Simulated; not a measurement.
# MnSi: relaxing the atoms, elastic constants and relaxing cell and atoms, part 2 of 4

Aim: for MnSi, 4 runs in a chain (relaxing the atoms, elastic constants and relaxing cell and atoms).

DFT PBE, scalar-relativistic, plane waves, PAW. Earlier steps stand in the parts before.

## (3) Elastic constants

It takes the final geometry of step 2: starting moments are set anew.

input.yaml reads:

```yaml
crystal:
  lattice:
    - [4.558, 0.0, 0.0]
    - [0.0, 4.558, 0.0]
    - [0.0, 0.0, 4.558]
  atoms:
    - { symbol: Mn, position: [0.1355821091, 0.1355821091, 0.1355821091], spin: 1.0 }
    - { symbol: Mn, position: [0.6355821091, 0.3644178909, 0.8644178909], spin: 1.0 }
    - { symbol: Mn, position: [0.8644178909, 0.6355821091, 0.3644178909], spin: 1.0 }
    - { symbol: Mn, position: [0.3644178909, 0.8644178909, 0.6355821091], spin: 1.0 }
    - { symbol: Si, position: [0.8448636451, 0.8448636451, 0.8448636451] }
    - { symbol: Si, position: [1.3448636451, -0.3448636451, 0.1551363549] }
    - { symbol: Si, position: [0.1551363549, 1.3448636451, -0.3448636451] }
    - { symbol: Si, position: [-0.3448636451, 0.1551363549, 1.3448636451] }
magnetization:
  spin_polarized: true
scf:
  occupations: { method: fermi_dirac, width: 0.05 }
output:
  forces: true
  stress: true
  populations: true
hamiltonian:
  xc: pbe
elastic:
  mode: relaxed_ion
kpoints:
  mp_grid: { grid: [10, 10, 10] }
```

Command:

```bash
$ dft run input.yaml --threads 8 --pin off --max-ram 16384MiB --backend cpu --events-out ev --progress --plain --runs-dir out
```

Standard output:

```text
Warning: RAYON_NUM_THREADS=8 ignored (pool sized by the plan → 8); use --threads N
Engine: dft, aarch64-unknown-linux-gnu
Pseudopotentials: kind: paw
Pseudopotential: Mn, paw, valence charge 15, recommended cutoff 420 eV (normal), Mn.paw
Pseudopotential: Si, paw, valence charge 4, recommended cutoff 420 eV (normal), Si.paw
Functional definition: PBE
  parameter kappa = 0.804
  parameter beta = 0.06672455060314922
  exchange = pbe_x(kappa = kappa, mu = beta*pi^2/3)
  correlation = pbe_c(beta = beta)
Crystal: 8 atoms, lattice volume = 94.694 Å³
Basis set: ecut = 420 eV, 1863 PW (Γ), exchange–correlation on 64×64×64 points (8 copies of the dense FFT grid, shifted against one another)
Bands: 48, of which v1, the nominal top of the filled ones, is band 38 counted from 1 (37 counted from 0)
Symmetry: 12 space group operations
Space group: P213 (ITA 198), of the structure as read, at distance tolerance 4.6e-5 Å
Magnetic group: BNS 198.9 (UNI 1511), of the structure as read, at distance tolerance 4.6e-5 Å
k-points: 76 of 1000 (time reversal used)
Non-local potential: Mn, projectors of the file, l = 0: 3, l = 1: 2, l = 2: 3, l = 3: 1
Non-local potential: Si, projectors of the file, l = 0: 2, l = 1: 2, l = 2: 2
PAW form: soft (Blöchl's): semilocal exchange-correlation on the pseudo side does not see the compensation charge
PAW one-centre angular grid: Mn, 590 points (default); XC on 64 Gauss nodes
PAW one-centre angular grid: Si, 110 points (default); XC on 64 Gauss nodes
Initial density: superposition of atomic densities (chi_scale 0.1, normalization cell)
Starting moments: Σ|m| = 4 μB on 4 of 8 sites
Initial wavefunctions: pseudopotential atomic-orbital guess
Functional: x = pbe(κ = 0.804, μ = 0.2195149727645171), c = pbe(β = 0.06672455060314922)
SCF 1 converged in 10 iterations: F = -18142.267469 eV  dr2 = 3.71e-9
a single point of the input's cell can leave the moments in the input for a lower state (scf.lower_state_search): this run first made a single point of its cell. This run's own SCFs start from the density of the state that the single point found, with the moments in the input. The single point stayed on the moments in the input.
Initial density: read from a saved state, or passed on in memory by an earlier SCF of this step, an earlier step, the calling program or the single point that the run made first
Stability of the state it starts from, as read at its close in the collinear treatment: not read negative (Ritz values of 1 − χ₀K, real part plus size of imaginary part, from 0.91 to 1.1, by its mixing steps under the symmetry group of the SCF that read it); its run was given moments
Starting moments: Σ|m| = 4 μB on 4 of 8 sites; this step starts from the density that it was given
iter 1 solved again at ethr=1.06e-7 eV; its pass at ethr=3.10e-3 eV (dr2=8.02e-5 eV) is discarded
SCF iter   1: F=—  HF=-18142.267469 eV  |F-HF|=—  |Δ(HF+E_count)|=         —  Δρ=1.32e-6 (↑1.32e-6 ↓1.09e-6)  dr2=3.94e-9  dr2_m=6.51e-11  M=3.964 μB ∫|m|=4.629 μB  β_m=0.65  ethr=1.06e-7  ⟨swp⟩=3.0  Hψ=49034  notcnv=0
eigensolver tolerance schedule: the retry pair's looser diagonalisation over-reported the residual by 20343.37 of it (diagonalisation noise at 2.25 of the residual, at the tolerance the schedule requests for it); recorded, not acted on — ethr = c·dr2/N_el stays at c = 1.0e-1
preconditioner: auto → Kerker (q_TF=auto, 2.123 Å⁻¹)  [metal: Δε(μ)=0.006 eV  Ē_g=5.686 eV  σ=0.050 eV  W_gap=0.03  n_scr=18 (ndim 8)  ℏωp=25.3 eV  f_vac=0.000  D(μ)=4.34/eV (n_scr^D=32)]
spin=Collinear: Kerker preconditioning applied to the charge; magnetization (m = ρ↑ − ρ↓) channel mixes plain (no charge-response kernel on spin).
SCF iter   2: F=—  HF=-18142.267469 eV  |F-HF|=—  |Δ(HF+E_count)|=   7.71e-7  Δρ=8.77e-7 (↑8.77e-7 ↓7.38e-7)  dr2=1.84e-9  dr2_m=3.12e-11  M=3.964 μB ∫|m|=4.629 μB  β_m=0.44  ethr=5.19e-12  ⟨swp⟩=3.0  Hψ=15905  notcnv=0
SCF iter   3: F=—  HF=-18142.267469 eV  |F-HF|=—  |Δ(HF+E_count)|=  6.91e-10  Δρ=3.76e-7 (↑3.35e-7 ↓3.76e-7)  dr2=3.13e-10  dr2_m=1.10e-11  M=3.964 μB ∫|m|=4.629 μB  β_m=0.60  ethr=2.42e-12  ⟨swp⟩=2.3  Hψ=10822  notcnv=0
SCF iter   4: F=—  HF=-18142.267469 eV  |F-HF|=—  |Δ(HF+E_count)|=  2.47e-10  Δρ=1.57e-7 (↑1.55e-7 ↓1.57e-7)  dr2=9.62e-11  dr2_m=5.76e-13  M=3.964 μB ∫|m|=4.629 μB  β_m=0.71  ethr=4.12e-13 (applied; sched 1.00e-12)  ⟨swp⟩=2.4  Hψ=10290  notcnv=0
SCF iter   5: F=—  HF=-18142.267469 eV  |F-HF|=—  |Δ(HF+E_count)|=  1.24e-10  Δρ=4.64e-8 (↑4.64e-8 ↓2.91e-8)  dr2=3.45e-12  dr2_m=3.24e-13  M=3.964 μB ∫|m|=4.629 μB  β_m=0.86  ethr=1.27e-13 (applied; sched 1.00e-12)  ⟨swp⟩=2.0  Hψ=10931  notcnv=0
SCF iter   6: F=—  HF=-18142.267469 eV  |F-HF|=—  |Δ(HF+E_count)|=    0.00e0  Δρ=2.17e-8 (↑2.17e-8 ↓1.44e-8)  dr2=8.12e-13  dr2_m=1.44e-14  M=3.964 μB ∫|m|=4.629 μB  β_m=0.91  ethr=4.54e-15 (applied; sched 1.00e-12)  ⟨swp⟩=2.0  Hψ=10741  notcnv=0
SCF iter   7: F=—  HF=-18142.267469 eV  |F-HF|=—  |Δ(HF+E_count)|=  7.28e-12  Δρ=7.54e-9 (↑7.54e-9 ↓6.02e-9)  dr2=1.32e-13  dr2_m=1.23e-15  M=3.964 μB ∫|m|=4.629 μB  β_m=0.94  ethr=1.07e-15 (applied; sched 1.00e-12)  ⟨swp⟩=2.0  Hψ=9466  notcnv=0
SCF iter   8: F=—  HF=-18142.267469 eV  |F-HF|=—  |Δ(HF+E_count)|=  7.28e-12  Δρ=1.43e-9 (↑1.43e-9 ↓1.17e-9)  dr2=4.42e-15  dr2_m=7.42e-17  M=3.964 μB ∫|m|=4.629 μB  β_m=0.94  ethr=1.74e-16 (applied; sched 1.00e-12)  ⟨swp⟩=2.4  Hψ=11911  notcnv=0
SCF iter   9: F=-18142.267469 eV  HF=-18142.267469 eV  |F-HF|=0.00e0  |Δ(HF+E_count)|=  3.64e-12  Δρ=3.26e-10 (↑3.26e-10 ↓2.92e-10)  dr2=2.45e-16  dr2_m=3.74e-18  M=3.964 μB ∫|m|=4.629 μB  ethr=1.00e-12  ⟨swp⟩=2.0  Hψ=19628  notcnv=0
SCF 2 converged in 9 iterations: F = -18142.267469 eV  dr2 = 2.45e-16
relax step   1: F+E_penalty+E_count = -18142.26746859 eV  Δ(F+E_penalty+E_count) = +0.000e0 eV  max|allowed force component| = 6.770e-4 eV/Å  Δτ_max = 0.0000 Å  (9 SCF iters, accepted)
[... from here on, the SCF cycles and remarks between the steps are left out ...]
relax step   2: F+E_penalty+E_count = -18142.26746874 eV  Δ(F+E_penalty+E_count) = -1.512e-7 eV  max|allowed force component| = 3.593e-4 eV/Å  Δτ_max = 0.0000 Å  (9 SCF iters, accepted)
relax step   3: F+E_penalty+E_count = -18142.26746880 eV  Δ(F+E_penalty+E_count) = -5.452e-8 eV  max|allowed force component| = 2.337e-6 eV/Å  Δτ_max = 0.0000 Å  (7 SCF iters, accepted)
relax step   1: F+E_penalty+E_count = -18142.27799338 eV  Δ(F+E_penalty+E_count) = +0.000e0 eV  max|allowed force component| = 1.922e-2 eV/Å  Δτ_max = 0.0000 Å  (13 SCF iters, accepted)
relax step   2: F+E_penalty+E_count = -18142.27806929 eV  Δ(F+E_penalty+E_count) = -7.591e-5 eV  max|allowed force component| = 1.976e-3 eV/Å  Δτ_max = 0.0015 Å  (11 SCF iters, accepted)
relax step   3: F+E_penalty+E_count = -18142.27807146 eV  Δ(F+E_penalty+E_count) = -2.163e-6 eV  max|allowed force component| = 9.157e-4 eV/Å  Δτ_max = 0.0003 Å  (8 SCF iters, accepted)
relax step   4: F+E_penalty+E_count = -18142.27807192 eV  Δ(F+E_penalty+E_count) = -4.605e-7 eV  max|allowed force component| = 1.825e-5 eV/Å  Δτ_max = 0.0002 Å  (8 SCF iters, accepted)
relax step   1: F+E_penalty+E_count = -18142.27317467 eV  Δ(F+E_penalty+E_count) = +0.000e0 eV  max|allowed force component| = 9.517e-3 eV/Å  Δτ_max = 0.0000 Å  (12 SCF iters, accepted)
relax step   2: F+E_penalty+E_count = -18142.27319408 eV  Δ(F+E_penalty+E_count) = -1.941e-5 eV  max|allowed force component| = 2.555e-4 eV/Å  Δτ_max = 0.0007 Å  (10 SCF iters, accepted)
relax step   3: F+E_penalty+E_count = -18142.27319409 eV  Δ(F+E_penalty+E_count) = -1.201e-8 eV  max|allowed force component| = 2.046e-5 eV/Å  Δτ_max = 0.0000 Å  (7 SCF iters, accepted)
relax step   1: F+E_penalty+E_count = -18142.26087356 eV  Δ(F+E_penalty+E_count) = +0.000e0 eV  max|allowed force component| = 9.335e-3 eV/Å  Δτ_max = 0.0000 Å  (12 SCF iters, accepted)
relax step   2: F+E_penalty+E_count = -18142.26089259 eV  Δ(F+E_penalty+E_count) = -1.903e-5 eV  max|allowed force component| = 2.158e-4 eV/Å  Δτ_max = 0.0007 Å  (10 SCF iters, accepted)
relax step   3: F+E_penalty+E_count = -18142.26089260 eV  Δ(F+E_penalty+E_count) = -1.241e-8 eV  max|allowed force component| = 3.012e-5 eV/Å  Δτ_max = 0.0000 Å  (6 SCF iters, accepted)
relax step   1: F+E_penalty+E_count = -18142.25341399 eV  Δ(F+E_penalty+E_count) = +0.000e0 eV  max|allowed force component| = 1.849e-2 eV/Å  Δτ_max = 0.0000 Å  (13 SCF iters, accepted)
relax step   2: F+E_penalty+E_count = -18142.25348928 eV  Δ(F+E_penalty+E_count) = -7.529e-5 eV  max|allowed force component| = 7.286e-4 eV/Å  Δτ_max = 0.0015 Å  (11 SCF iters, accepted)
relax step   3: F+E_penalty+E_count = -18142.25348944 eV  Δ(F+E_penalty+E_count) = -1.598e-7 eV  max|allowed force component| = 1.307e-4 eV/Å  Δτ_max = 0.0001 Å  (8 SCF iters, accepted)
relax step   4: F+E_penalty+E_count = -18142.25348944 eV  Δ(F+E_penalty+E_count) = -5.795e-9 eV  max|allowed force component| = 1.426e-6 eV/Å  Δτ_max = 0.0000 Å  (6 SCF iters, accepted)
relax step   1: F+E_penalty+E_count = -18142.26680335 eV  Δ(F+E_penalty+E_count) = +0.000e0 eV  max|allowed force component| = 8.888e-3 eV/Å  Δτ_max = 0.0000 Å  (18 SCF iters, accepted)
relax step   2: F+E_penalty+E_count = -18142.26683886 eV  Δ(F+E_penalty+E_count) = -3.552e-5 eV  max|allowed force component| = 2.475e-3 eV/Å  Δτ_max = 0.0007 Å  (14 SCF iters, accepted)
relax step   3: F+E_penalty+E_count = -18142.26684214 eV  Δ(F+E_penalty+E_count) = -3.274e-6 eV  max|allowed force component| = 1.238e-4 eV/Å  Δτ_max = 0.0003 Å  (12 SCF iters, accepted)
relax step   4: F+E_penalty+E_count = -18142.26684214 eV  Δ(F+E_penalty+E_count) = -5.137e-9 eV  max|allowed force component| = 3.011e-5 eV/Å  Δτ_max = 0.0000 Å  (10 SCF iters, accepted)
relax step   1: F+E_penalty+E_count = -18142.26729740 eV  Δ(F+E_penalty+E_count) = +0.000e0 eV  max|allowed force component| = 4.411e-3 eV/Å  Δτ_max = 0.0000 Å  (17 SCF iters, accepted)
relax step   2: F+E_penalty+E_count = -18142.26730710 eV  Δ(F+E_penalty+E_count) = -9.696e-6 eV  max|allowed force component| = 4.015e-5 eV/Å  Δτ_max = 0.0005 Å  (14 SCF iters, accepted)
relax step   1: F+E_penalty+E_count = -18142.26729740 eV  Δ(F+E_penalty+E_count) = +0.000e0 eV  max|allowed force component| = 4.411e-3 eV/Å  Δτ_max = 0.0000 Å  (17 SCF iters, accepted)
relax step   2: F+E_penalty+E_count = -18142.26730710 eV  Δ(F+E_penalty+E_count) = -9.696e-6 eV  max|allowed force component| = 6.335e-5 eV/Å  Δτ_max = 0.0005 Å  (14 SCF iters, accepted)
relax step   3: F+E_penalty+E_count = -18142.26730710 eV  Δ(F+E_penalty+E_count) = -8.768e-10 eV  max|allowed force component| = 2.556e-5 eV/Å  Δτ_max = 0.0000 Å  (7 SCF iters, accepted)
relax step   1: F+E_penalty+E_count = -18142.26680335 eV  Δ(F+E_penalty+E_count) = +0.000e0 eV  max|allowed force component| = 8.888e-3 eV/Å  Δτ_max = 0.0000 Å  (18 SCF iters, accepted)
relax step   2: F+E_penalty+E_count = -18142.26684214 eV  Δ(F+E_penalty+E_count) = -3.879e-5 eV  max|allowed force component| = 4.667e-5 eV/Å  Δτ_max = 0.0010 Å  (14 SCF iters, accepted)
iter 1 solved again at ethr=1.00e-12 eV; its pass at ethr=3.10e-3 eV (dr2=2.75e-13 eV) is discarded
SCF iter   1: F=—  HF=-18142.266842 eV  |F-HF|=—  |Δ(HF+E_count)|=         —  Δρ=4.34e-9 (↑3.21e-9 ↓4.34e-9)  dr2=6.61e-14  dr2_m=6.45e-16  M=3.964 μB ∫|m|=4.629 μB  β_m=0.30  ethr=1.00e-12  ⟨swp⟩=2.0  Hψ=127673  notcnv=0
spin=Collinear: Kerker preconditioning applied to the charge; magnetization (m = ρ↑ − ρ↓) channel mixes plain (no charge-response kernel on spin).
SCF iter   2: F=—  HF=-18142.266842 eV  |F-HF|=—  |Δ(HF+E_count)|=    0.00e0  Δρ=6.87e-9 (↑6.07e-9 ↓6.87e-9)  dr2=1.88e-13  dr2_m=6.67e-16  M=3.964 μB ∫|m|=4.629 μB  β_m=0.30  ethr=1.00e-12  ⟨swp⟩=4.0  Hψ=102474  notcnv=0
SCF iter   3: F=-18142.266842 eV  HF=-18142.266842 eV  |F-HF|=3.64e-12  |Δ(HF+E_count)|=    0.00e0  Δρ=1.09e-9 (↑6.27e-10 ↓1.09e-9)  dr2=1.75e-15  dr2_m=2.94e-16  M=3.964 μB ∫|m|=4.629 μB  ethr=1.00e-12  ⟨swp⟩=2.0  Hψ=73398  notcnv=0
SCF 38 converged in 3 iterations: F = -18142.266842 eV  dr2 = 1.75e-15
SCF converged after 10 iterations
Magnetization: 3.9638 μB (39.9819 up, 36.0181 down)
Absolute magnetization: 4.6295 μB (∫|ρ↑−ρ↓|, with the PAW one-centre terms)
Spin contamination: 0.0744 ħ² per cell (⟨S²⟩ above its minimum at these occupations)
Per-site moments (μB) at R_I (Å): [(1.0075044051245567, 0.946783885334893), (1.007504405124557, 0.9467838853348925), (1.0075044051245554, 0.9467838853348925), (1.0075044051245567, 0.9467838853348925), (-0.04199206906757571, 0.946783885334893), (-0.041992069067575695, 0.9467838853348925), (-0.04199206906757551, 0.9467838853348925), (-0.04199206906757566, 0.9467838853348925)]
Free energy (F): -18142.267469 eV
Harris-Foulkes:  -18142.267469 eV  (|F-HF|=0.00e0)
Internal energy: -18142.230515 eV  (E = F + TS)
E sigma→0 (E₀):  -18142.248992 eV
Entropy (-TS):   -0.036953 eV (-4.619 meV/atom)
Fermi energy:    15.609336 eV
--- Per-component energies (eV) ---
  E_band       = -752.444500
  E_kinetic    = 1414.220820
  E_local      = -8638.438972  (includes V_loc(G=0)·N_el)
  E_nonlocal   = 1052.127195
  E_hartree    = 3702.900089
  E_xc         = -690.008450
  E_vxc        = -788.882083  (∫ρ·V_xc dr)
  E_paw        = -7245.479374  (= ΣΔE_a)
  E_vpaw       = -1197.271626  (= ΣTr[D̂ρ^β])
  E_aug_tail   = -0.000012  (compensation charges beyond the density's cutoff)
  E_ewald      = -7737.551812
  E_smearing   = -0.036953  (= −TS)
  E_closure    = -0.000000  (closes the sum)
  Σ components = -18142.267469   (vs F -18142.267469, Δ=0.00e0)
--- Forces (eV/Å), atoms counted from 1 ---
  atom   1  Mn    -0.00000235    -0.00000235    -0.00000235
  atom   2  Mn    -0.00000235     0.00000235     0.00000235
  atom   3  Mn     0.00000235    -0.00000235     0.00000235
  atom   4  Mn     0.00000235     0.00000235    -0.00000235
  atom   5  Si    -0.00000142    -0.00000142    -0.00000142
  atom   6  Si    -0.00000142     0.00000142     0.00000142
  atom   7  Si     0.00000142    -0.00000142     0.00000142
  atom   8  Si     0.00000142     0.00000142    -0.00000142
  max |Σ_I F_I| component: 8.79e-17 eV/Å
--- Stress (GPa, compression-positive) ---
       -5.205086       0.000000      -0.000000
        0.000000      -5.205086       0.000000
       -0.000000       0.000000      -5.205086
  P = ⅓ Tr σ = -5.2051 GPa (-52.051 kbar)
--- Band table (eV; the first three rows and the last of 152) ---
  k-point 0 ↑: bands = ["-63.9386", "-63.9150", "-63.9150", "-63.9150", "-32.7864", "-32.7864", "-32.7864", "-32.7189", "-32.7189", "-32.7117", "-32.7117", "-32.7117", "-32.6229", "-32.6229", "-32.6229", "-32.5653", "2.8754", "7.8498", "7.8498", "7.8498", "10.7571", "10.7571", "10.7571", "12.1089", "12.1089", "12.1089", "12.6156", "12.9159", "12.9159", "13.1713", "13.1713", "13.1713", "13.7008", "13.7008", "13.7008", "15.1903", "15.1903", "15.1903", "15.2483", "15.2483", "16.3055", "16.3055", "16.3055", "18.4381", "18.4381", "18.4381", "19.1951", "19.1951"]
[... 3 lines left out ...]
--- Elastic constants: 2 strain directions × 4 members + reference (group order 12) ---
  dense FFT box of the reference and of every strained cell: 32×32×32
  strains applied: 11, 23; error gains: componentwise 1.00 (the most a stress slope's error grows in a printed constant), spectral 1.73 (1 for all six strains in a standard setting)
  reference relaxed by the batch: 3 steps; max|allowed force component| 6.77e-4 eV/Å at the deck's positions, 2.34e-6 at the last accepted step, 2.35e-6 by the solve of record
  largest displacement 7.0e-5 Å; the constants are those of the deck's cell at these positions:
  atoms:
    - { symbol: Mn, position: [0.13558617564392453, 0.13558617564392453, 0.13558617564392453] }
    - { symbol: Mn, position: [0.6355861756439246, 0.3644138243560755, 0.8644138243560755] }
    - { symbol: Mn, position: [0.8644138243560755, 0.6355861756439246, 0.3644138243560755] }
    - { symbol: Mn, position: [0.3644138243560755, 0.8644138243560755, 0.6355861756439246] }
    - { symbol: Si, position: [0.8448547644388504, 0.8448547644388504, 0.8448547644388504] }
    - { symbol: Si, position: [1.3448547644388507, -0.34485476443885055, 0.15514523556114956] }
    - { symbol: Si, position: [0.15514523556114956, 1.3448547644388507, -0.34485476443885055] }
    - { symbol: Si, position: [-0.34485476443885055, 0.15514523556114956, 1.3448547644388507] }
  C = ∂σ_k/∂η_j (tension-positive GPa; Voigt order 11 22 33 23 13 12):
       355.721     97.641     97.638      0.000      0.000     -0.000
        97.638    355.721     97.641      0.000      0.000     -0.000
        97.641     97.638    355.721      0.000      0.000      0.000
         0.000      0.000      0.000    134.109     -0.000      0.000
         0.000     -0.000     -0.000      0.000    134.109     -0.000
        -0.000      0.000      0.000     -0.000     -0.000    134.109
  reference stress σ⁰ (GPa):      5.205      5.205      5.205     -0.000      0.000     -0.000
  C* (energy form; C + prestress term) asymmetry max|C*_kj − C*_jk| = 3.073e-3 GPa — a small one proves nothing (zero by symmetry where the batch's group is 432, −43m or m−3m); a large one is finite-difference/SCF noise where every solve meets its electron count
  moduli (Voigt/Reuss/Hill, GPa): K = 183.67/183.67/183.67   G = 132.08/132.03/132.06   E = 319.58   ν = 0.210
  mechanically stable: yes (min eigenvalue of sym C = 134.11 GPa)
  strain η (Voigt 11):  stress-route row diagonal C_11 = 355.72 GPa, energy-path curvature d²(F+E_count+ΔE)/dδ²/Ω₀ = 355.73 GPa
    cells at ±δ against ±2δ: C11 355.72 and 355.71 GPa, apart by 0.00 % of the column's largest entry
         δ    σ_11 (GPa)             F (eV)   n_scf  n_hpsi   n_pw
    -4.000e-3       3.7593      -18142.2780719       2  164150   1861   relax 4 steps, max|allowed force component| 1.82e-5 eV/Å
    -2.000e-3       4.4879      -18142.2731941       2  163753   1863   relax 3 steps, max|allowed force component| 2.05e-5 eV/Å
     2.000e-3       5.9107      -18142.2608926       2  163891   1868   relax 3 steps, max|allowed force component| 3.01e-5 eV/Å
     4.000e-3       6.6050      -18142.2534894       2  163302   1871   relax 4 steps, max|allowed force component| 1.43e-6 eV/Å
  strain η (Voigt 23):  stress-route row diagonal C_44 = 134.11 GPa, energy-path curvature d²(F+E_count+ΔE)/dδ²/Ω₀ = 131.52 GPa
    cells at ±δ against ±2δ: C44 134.11 and 134.11 GPa, apart by 0.00 % of the column's largest entry
         δ    σ_23 (GPa)             F (eV)   n_scf  n_hpsi   n_pw
    -4.000e-3      -0.5364      -18142.2668421       3  311313   1867   relax 4 steps, max|allowed force component| 3.01e-5 eV/Å
    -2.000e-3      -0.2682      -18142.2673071       2  236023   1867   relax 2 steps, max|allowed force component| 4.02e-5 eV/Å
     2.000e-3       0.2682      -18142.2673071       2  237343   1867   relax 3 steps, max|allowed force component| 2.56e-5 eV/Å
     4.000e-3       0.5364      -18142.2668421       3  310571   1867   relax 2 steps, max|allowed force component| 4.67e-5 eV/Å
--- Löwdin populations: 8 sites ---
  site symbol       q [e]    m [muB]
     0     Mn     14.6645     1.0969
     1     Mn     14.6645     1.0969
     2     Mn     14.6645     1.0969
     3     Mn     14.6645     1.0969
     4     Si      4.1006    -0.1034
     5     Si      4.1006    -0.1034
     6     Si      4.1006    -0.1034
     7     Si      4.1006    -0.1034
  spilling = 0.012366 (of n_electrons = 76.000000)
```

It took 36 min on 8 threads of Arm Neoverse N1, shared host; peak memory 2.2 GiB.

What follows for a polycrystal (Hill averages; density 5.824 g/cm³):

| quantity | value |
| --- | --- |
| bulk modulus B | 183.7 GPa |
| shear modulus G | 132.1 GPa |
| B/G | 1.39 |
| universal anisotropy index | 0.00 |
| sound speeds v_l, v_t | 7860, 4762 m/s |
| Debye temperature Θ | 688 K |

(Continued in part 3 of 4.)
